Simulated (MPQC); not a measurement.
# H2Se (SMILES [H][Se][H]) at UHF/pcseg-0

Aim: the vertical electron affinity of H2Se at UHF/pcseg-0, from 2 runs. 

The calculation is run with MPQC 2.3.1.

3 further runs of the same task are left out: 3 set aside as unsound or not needed.

**What is known from experiment.**

All values here are for gaseous H₂Se and are taken from reference works.

Infrared spectroscopy gives the three fundamentals of the ground state, X ¹A₁: the symmetric stretch ν₁ at 2344.5 cm⁻¹, the bend ν₂ at 1034.2 cm⁻¹ and the antisymmetric stretch ν₃ at 2357.8 cm⁻¹ [1]. The two stretches are thus only 13.3 cm⁻¹ apart. These are observed transitions, not harmonic wavenumbers. Anharmonicity places the stretches roughly 90 cm⁻¹, and the bend roughly 20 cm⁻¹, below the harmonic values that a static calculation yields.

Infrared and microwave spectroscopy together give the ground-state rotational constants A₀ = 8.1703 cm⁻¹, B₀ = 7.7272 cm⁻¹ and C₀ = 3.9013 cm⁻¹ [1]. They are averaged over the zero-point vibration, which makes C₀ slightly smaller than the constant of the equilibrium geometry. The same techniques give a ground-state H–Se–H angle of 91° [1].

Other compiled structural data agree closely with this angle, at 91.0° [3] and 90.6° [5]. The Se–H bond length is listed as 1.46 Å [3] and as 1.47 Å [4]; the longer figure is an old one, and the usual length is 1.46 Å. The compiled angles and lengths describe the geometry well enough for a general check, but they are not a fine test of a calculated structure.

Ultraviolet absorption shows a diffuse A–X band with its maximum at 1970 Å [1], or about 6.3 eV. This is the position of greatest absorption, not the origin of the electronic transition. Rydberg series in the ultraviolet converge to a first ionisation potential of 9.881 eV [1]. Another compiled value for the first ionisation energy is 9.892 ± 0.005 eV [2], higher by 0.011 eV, or about twice the quoted uncertainty.

For the electric dipole moment, a compiled value of 0.4 D [3] is old and coarse. It is well below the usual value of about 0.63 D and is a poor reference for a calculated moment.

Sources

[1] a printed reference work, on molecular constants of electronic states of triatomic hydrides
[2] a printed reference work, on ionisation energies of gas-phase atoms and small molecules
[3] a printed reference work, on dipole moments and bond data of small molecules
[4] a printed reference work, on XH stretching frequencies of simple hydrides
[5] a printed reference work, on bond lengths and angles of gas-phase molecules

The runs below aren't set against these values.

## Step 1: Starting point

H2Se: 3 atoms, total charge 0, spin state singlet. As SMILES, `[H][Se][H]`. The shape comes from GFN2-xTB, which is rough for such elements, and wasn't checked as a minimum.

Bond lengths: Se1–H2 1.436 Å, Se1–H3 1.439 Å. Angles: H2–Se1–H3 91.3°.

## Step 2: Energy and forces at UHF/pcseg-0

Input file job.in:

```
% emacs should use -*- KeyVal -*- mode
molecule<Molecule>: (
    symmetry = c1
    unit = angstrom
    { atoms geometry } = {
        Se [ 0.005610 -0.007800 -0.669670 ]
        H  [ 1.025160 -0.016960 0.342160 ]
        H  [ -1.030770 0.024760 0.327510 ]
    }
)
basis<GaussianBasisSet>: (
    name = "pcseg-0"
    molecule = $:molecule
    basisdir = "."
    puream = yes
)
mpqc: (
    checkpoint = no
    savestate = no
    restart = no
    do_energy = yes
    do_gradient = yes
    optimize = no
    mole<UHF>: (
        molecule = $:molecule
        basis = $:basis
        total_charge = 0
        multiplicity = 1
        memory = 1000000000
        print_evals = yes
        maxiter = 60
        guess_wavefunction<UHF>: (
            molecule = $:molecule
            total_charge = 0
            multiplicity = 1
            memory = 1000000000
            value_accuracy = 1e-3
            basis<GaussianBasisSet>: (
                name = "3-21G"
                molecule = $:molecule
            )
        )
    )
)
```

The basis set pcseg-0 is read from a file made from the Basis Set Exchange's data (not shown).

Run with:

```console
mpqc -o job.out job.in
```

The program printed:

```text
MPQC: Massively Parallel Quantum Chemistry
                                   Version 2.3.1

  Using IntegralV3 by default for molecular integrals evaluation

      USCF::init: total charge = 0

      alpha = [ 18 ]
      beta  = [ 18 ]

  USCF::init: total charge = 0

  alpha = [ 18 ]
  beta  = [ 18 ]

  Molecular formula H2Se

  MPQC options:
    matrixkit     = <ReplSCMatrixKit>
    restart       = no
    checkpoint    = no
    savestate     = no
    do_energy     = yes
    do_gradient   = yes
    optimize      = no
    write_pdb     = no
    print_mole    = yes
    print_timings = yes

  SCF::compute: energy accuracy = 1.0000000e-08

  nuclear repulsion energy =   25.2895392326

  Projecting guess wavefunction into the present basis set

      SCF::compute: energy accuracy = 1.0000000e-03

      nuclear repulsion energy =   25.2895392326

      Starting from core Hamiltonian guess

      Using symmetric orthogonalization.
      n(basis):            27
      Maximum orthogonalization residual = 3.68256
      Minimum orthogonalization residual = 0.00643102
      Beginning iterations.  Basis is 3-21G.
      iter     1 energy = -2388.8662829915 delta = 6.84679e-01
      iter     2 energy = -2389.6087935331 delta = 1.12629e-01
      iter     3 energy = -2389.6197312925 delta = 1.52198e-02
      iter     4 energy = -2389.6205220160 delta = 4.12930e-03
      iter     5 energy = -2389.6206306087 delta = 1.63607e-03

      <S^2>exact = 0.000000
      <S^2>      = -0.000000

      total scf energy = -2389.6206306087

      Projecting the guess density.

        The number of electrons in the guess density = 18
        Using symmetric orthogonalization.
        n(basis):            26
        Maximum orthogonalization residual = 3.3337
        Minimum orthogonalization residual = 0.0399085
        The number of electrons in the projected density = 17.0734

      Projecting the guess density.

        The number of electrons in the guess density = 18
        The number of electrons in the projected density = 17.0734

  Beginning iterations.  Basis is pcseg-0.
  iter     1 energy = -2397.9678059244 delta = 5.48194e-01
  iter     2 energy = -2397.9859610644 delta = 1.68768e-02
  iter     3 energy = -2397.9865375579 delta = 2.98683e-03
  iter     4 energy = -2397.9865696936 delta = 7.26002e-04
  iter     5 energy = -2397.9865718987 delta = 1.70836e-04
  iter     6 energy = -2397.9865720783 delta = 5.09526e-05
  iter     7 energy = -2397.9865720979 delta = 1.32792e-05
  iter     8 energy = -2397.9865721164 delta = 6.48520e-06
  iter     9 energy = -2397.9865721277 delta = 2.60063e-06
  iter    10 energy = -2397.9865721298 delta = 8.67538e-07
  iter    11 energy = -2397.9865481493 delta = 2.19969e-07
  iter    12 energy = -2397.9865481495 delta = 5.99285e-08
  iter    13 energy = -2397.9865481495 delta = 1.47013e-08
  iter    14 energy = -2397.9865481497 delta = 2.95975e-06
  iter    15 energy = -2397.9865481490 delta = 4.93740e-07
  iter    16 energy = -2397.9865481482 delta = 1.96910e-07
  iter    17 energy = -2397.9865481478 delta = 1.16538e-07
  iter    18 energy = -2397.9865481478 delta = 4.90874e-08
  iter    19 energy = -2397.9865481478 delta = 3.40281e-08
  iter    20 energy = -2397.9865481478 delta = 1.39887e-08

  <S^2>exact = 0.000000
  <S^2>      = -0.000000

  total scf energy = -2397.9865481478

  SCF::compute: gradient accuracy = 1.0000000e-06

  Total Gradient:
       1  Se   0.0005867994   0.0001399220   0.0132333966
       2   H  -0.0126792160   0.0001774650  -0.0070458249
       3   H   0.0120924166  -0.0003173870  -0.0061875718
Value of the MolecularEnergy: -2397.9865481478

  Gradient of the MolecularEnergy:
      1    0.0005867994
      2    0.0001399220
      3    0.0132333966
      4   -0.0126792160
      5    0.0001774650
      6   -0.0070458249
      7    0.0120924166
      8   -0.0003173870
      9   -0.0061875718

  Function Parameters:
    value_accuracy    = 5.612184e-09 (1.000000e-08) (computed)
    gradient_accuracy = 5.612184e-07 (1.000000e-06) (computed)
    hessian_accuracy  = 0.000000e+00 (1.000000e-04)

  Molecule:
    Molecular formula: H2Se
    molecule<Molecule>: (
      symmetry = c1
      unit = "angstrom"
      {  n atoms                        geometry                     }={
         1    Se [    0.0056100000    -0.0078000000    -0.6696700000]
         2     H [    1.0251600000    -0.0169600000     0.3421600000]
         3     H [   -1.0307700000     0.0247600000     0.3275100000]
      }
    )
    Atomic Masses:
       79.91652    1.00783    1.00783

  Electronic basis:
    GaussianBasisSet:
      nbasis = 26
      nshell = 14
      nprim  = 29
      name = "pcseg-0"
  SCF Parameters:
    maxiter = 60
    density_reset_frequency = 10
    level_shift = 0.250000

  UnrestrictedSCF Parameters:
    charge = 0.0000000000
    nalpha = 18
    nbeta = 18
    alpha = [ 18 ]
    beta  = [ 18 ]

                               CPU Wall
mpqc:                         0.25 0.25
  calc:                       0.24 0.24
    compute gradient:         0.04 0.04
      nuc rep:                0.00 0.00
      one electron gradient:  0.00 0.00
      overlap gradient:       0.00 0.00
      two electron gradient:  0.04 0.04
    vector:                   0.20 0.20
      density:                0.00 0.00
      evals:                  0.00 0.00
      extrap:                 0.01 0.01
      fock:                   0.15 0.15
      vector:                 0.03 0.03
        density:              0.00 0.00
        evals:                0.00 0.00
        extrap:               0.00 0.00
        fock:                 0.02 0.02
  input:                      0.01 0.01
```

Wall time 0.33 s (1 thread of Arm Neoverse V1, shared host).

## Step 3: The doublet anion

Input file run.in:

```
% H2Se
molecule<Molecule>: (
    symmetry = c1
    unit = angstrom
    { atoms geometry } = {
        Se [ 0.005610    -0.007800    -0.669670 ]
        H  [ 1.025160    -0.016960     0.342160 ]
        H  [ -1.030770     0.024760     0.327510 ]
    }
)
basis<GaussianBasisSet>: (
    name = "pcseg-0"
    molecule = $:molecule
    basisdir = "."
    puream = yes
)
mpqc: (
    checkpoint = no
    savestate = no
    restart = no
    do_energy = yes
    do_gradient = yes
    optimize = no
    mole<UHF>: (
        molecule = $:molecule
        basis = $:basis
        total_charge = -1
        multiplicity = 2
        memory = 1000000000
        print_evals = yes
        maxiter = 60
        guess_wavefunction<UHF>: (
            molecule = $:molecule
            total_charge = -1
            multiplicity = 2
            memory = 1000000000
            value_accuracy = 1e-3
            basis<GaussianBasisSet>: (
                name = "3-21G"
                molecule = $:molecule
            )
        )
    )
)
```

The basis set pcseg-0 is read from a file made from the Basis Set Exchange's data (not shown).

Run with:

```console
mpqc -o run.out run.in
```

The program printed:

```text
MPQC: Massively Parallel Quantum Chemistry
                                   Version 2.3.1

  Using IntegralV3 by default for molecular integrals evaluation

      USCF::init: total charge = -1

      alpha = [ 19 ]
      beta  = [ 18 ]

  USCF::init: total charge = -1

  alpha = [ 19 ]
  beta  = [ 18 ]

  Molecular formula H2Se

  MPQC options:
    matrixkit     = <ReplSCMatrixKit>
    restart       = no
    checkpoint    = no
    savestate     = no
    do_energy     = yes
    do_gradient   = yes
    optimize      = no
    write_pdb     = no
    print_mole    = yes
    print_timings = yes

  SCF::compute: energy accuracy = 1.0000000e-08

  nuclear repulsion energy =   25.2895392326

  Projecting guess wavefunction into the present basis set

      SCF::compute: energy accuracy = 1.0000000e-03

      nuclear repulsion energy =   25.2895392326

      Starting from core Hamiltonian guess

      Using symmetric orthogonalization.
      n(basis):            27
      Maximum orthogonalization residual = 3.68256
      Minimum orthogonalization residual = 0.00643102
      Beginning iterations.  Basis is 3-21G.
      iter     1 energy = -2388.4412858838 delta = 6.90278e-01
      iter     2 energy = -2389.4299040116 delta = 1.48639e-01
      iter     3 energy = -2389.4667760857 delta = 3.66117e-02
      iter     4 energy = -2389.4718720830 delta = 1.42182e-02
      iter     5 energy = -2389.4729230201 delta = 7.66930e-03
      iter     6 energy = -2389.4730176648 delta = 2.08620e-03

      <S^2>exact = 0.750000
      <S^2>      = 0.762332

      total scf energy = -2389.4730176648

      Projecting the guess density.

        The number of electrons in the guess density = 19
        Using symmetric orthogonalization.
        n(basis):            26
        Maximum orthogonalization residual = 3.3337
        Minimum orthogonalization residual = 0.0399085
        The number of electrons in the projected density = 18.0412

      Projecting the guess density.

        The number of electrons in the guess density = 18
        The number of electrons in the projected density = 17.0744

  Beginning iterations.  Basis is pcseg-0.
  iter     1 energy = -2397.7944198577 delta = 5.65735e-01
  iter     2 energy = -2397.8336940255 delta = 2.67271e-02
  iter     3 energy = -2397.8388058703 delta = 1.09236e-02
  iter     4 energy = -2397.8400513140 delta = 5.99636e-03
  iter     5 energy = -2397.8402629181 delta = 2.86809e-03
  iter     6 energy = -2397.8402847119 delta = 8.91793e-04
  iter     7 energy = -2397.8402878938 delta = 4.09069e-04
  iter     8 energy = -2397.8402890439 delta = 2.75070e-04
  iter     9 energy = -2397.8402895069 delta = 1.33520e-04
  iter    10 energy = -2397.8402897616 delta = 6.57418e-05
  [... 21 further iterations ...]
  iter    32 energy = -2397.8403230611 delta = 5.49502e-05
  iter    33 energy = -2397.8403231119 delta = 5.31228e-05
  iter    34 energy = -2397.8403231159 delta = 1.49817e-05
  iter    35 energy = -2397.8403231121 delta = 6.54940e-06
  iter    36 energy = -2397.8403231141 delta = 6.13690e-06
  iter    37 energy = -2397.8403231153 delta = 3.00564e-06
  iter    38 energy = -2397.8403231152 delta = 5.15145e-07
  iter    39 energy = -2397.8403231151 delta = 5.37041e-08
  iter    40 energy = -2397.8403231151 delta = 9.08333e-08
  iter    41 energy = -2397.8403230611 delta = 3.22094e-08

  <S^2>exact = 0.750000
  <S^2>      = 0.763684

  total scf energy = -2397.8403230611

  SCF::compute: gradient accuracy = 1.0000000e-06

  Total Gradient:
       1  Se   0.0044366270   0.0016651458   0.1529635256
       2   H  -0.0468110465   0.0000402622  -0.0795932983
       3   H   0.0423744196  -0.0017054080  -0.0733702273
Value of the MolecularEnergy: -2397.8403230611

  Gradient of the MolecularEnergy:
      1    0.0044366270
      2    0.0016651458
      3    0.1529635256
      4   -0.0468110465
      5    0.0000402622
      6   -0.0795932983
      7    0.0423744196
      8   -0.0017054080
      9   -0.0733702273

  Function Parameters:
    value_accuracy    = 8.535627e-09 (1.000000e-08) (computed)
    gradient_accuracy = 8.535627e-07 (1.000000e-06) (computed)
    hessian_accuracy  = 0.000000e+00 (1.000000e-04)

  Molecule:
    Molecular formula: H2Se
    molecule<Molecule>: (
      symmetry = c1
      unit = "angstrom"
      {  n atoms                        geometry                     }={
         1    Se [    0.0056100000    -0.0078000000    -0.6696700000]
         2     H [    1.0251600000    -0.0169600000     0.3421600000]
         3     H [   -1.0307700000     0.0247600000     0.3275100000]
      }
    )
    Atomic Masses:
       79.91652    1.00783    1.00783

  Electronic basis:
    GaussianBasisSet:
      nbasis = 26
      nshell = 14
      nprim  = 29
      name = "pcseg-0"
  SCF Parameters:
    maxiter = 60
    density_reset_frequency = 10
    level_shift = 0.250000

  UnrestrictedSCF Parameters:
    charge = -1.0000000000
    nalpha = 19
    nbeta = 18
    alpha = [ 19 ]
    beta  = [ 18 ]

                               CPU Wall
mpqc:                         0.39 0.39
  calc:                       0.38 0.38
    compute gradient:         0.04 0.04
      nuc rep:                0.00 0.00
      one electron gradient:  0.00 0.00
      overlap gradient:       0.00 0.00
      two electron gradient:  0.04 0.04
    vector:                   0.34 0.34
      density:                0.00 0.00
      evals:                  0.01 0.01
      extrap:                 0.01 0.01
      fock:                   0.27 0.27
      vector:                 0.03 0.03
        density:              0.00 0.00
        evals:                0.00 0.00
        extrap:               0.00 0.00
        fock:                 0.02 0.02
  input:                      0.01 0.01
```

Wall time 0.49 s (1 thread of Arm Neoverse V1, shared host).

## Step 4: What came out

Level: UHF/pcseg-0.

| quantity | value |
| --- | --- |
| singlet H2Se: total energy | -2397.98655 Eh |
| singlet H2Se: largest force on an atom | 0.746 eV/Å |
| doublet anion: total energy | -2397.84032 Eh |
| doublet anion: ⟨S²⟩ | 0.764 |
| doublet anion: largest force on an atom | 7.869 eV/Å |
| vertical electron affinity (to the doublet anion) | -3.979 eV |

**Reading.** The anion lies 3.98 eV (92 kcal/mol) above the neutral: the electron isn't bound at this level, and such a value depends on the basis. Without diffuse functions anions come out too high. Hartree–Fock misses the correlation that binds many anions. The largest force (singlet H2Se) is 0.75 eV/Å: the shape isn't a stationary point for this species at this level.
